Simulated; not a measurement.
# SbPd: the cost of one run

Program: an electronic-structure code. Level of theory: DFT PBEsol, scalar-relativistic, plane waves, PAW. These are calculated values, not measurements.

**1. The starting structure**

Symmetry: P6_3/mmc, No. 194, hexagonal system. Conventional cell: a = 3.916 Å, b = 3.916 Å, c = 5.070 Å, α = 90.00°, β = 90.00°, γ = 120.00°. Around Ni (site symmetry -3m) lie 2 Ni at 2.54 Å and 6 Sb at 2.59 Å. Sb (site symmetry -6m2) is surrounded by 6 Ni at 2.59 Å.

Coordinates:

```
CELL_PARAMETERS angstrom
3.91594 0.00000 0.00000
-1.95797 3.39130 0.00000
0.00000 0.00000 5.07030
ATOMIC_POSITIONS crystal
Ni 0.00000 0.00000 0.00000
Ni 0.00000 0.00000 0.50000
Sb 0.33333 0.66667 0.25000
Sb 0.66667 0.33333 0.75000
```

It is the result of an earlier relaxation at this level (volume 16.83 Å³/atom; gap on the mesh: none (metal)).

(A quick probe on a coarse mesh, which set the mesh and smearing, is not shown.)

**3. A loose first relaxation (SbPd, the other end member)**

input.yaml

```yaml
crystal:
  lattice:
    - [4.0653637579, 0.0, 0.0]
    - [-2.032681879, 3.52070829, 0.0]
    - [0.0, 0.0, 5.2637695447]
  atoms:
    - { symbol: Pd, position: [0.0, 0.0, 0.0] }
    - { symbol: Pd, position: [0.0, 0.0, 0.5] }
    - { symbol: Sb, position: [0.3333333333, 0.6666666667, 0.25] }
    - { symbol: Sb, position: [0.6666666667, 0.3333333333, 0.75] }
basis:
  ecutwfc: 420
kpoints:
  mp_grid: { grid: [6, 6, 4] }
hamiltonian:
  xc: pbesol
scf:
  occupations: { method: gaussian, width: 0.1 }
output:
  forces: true
  stress: true
  eigenvalues: true
relax:
  adjacent_minimum: "off"
  f_tol: 0.05
  max_steps: 60
  cell: { stress_tol: 0.5 }
```

On the command line:

```sh
$ dft run input.yaml --threads 1 --pin off --max-ram 2560MiB --backend cpu --events-out ev --progress --plain --runs-dir out
```

**Question.** How long does this run take on 1 thread of Intel Xeon 6975P-C (Granite Rapids), shared host, and how much memory does it need?

About 10 s, with a peak of 0.45 GiB.
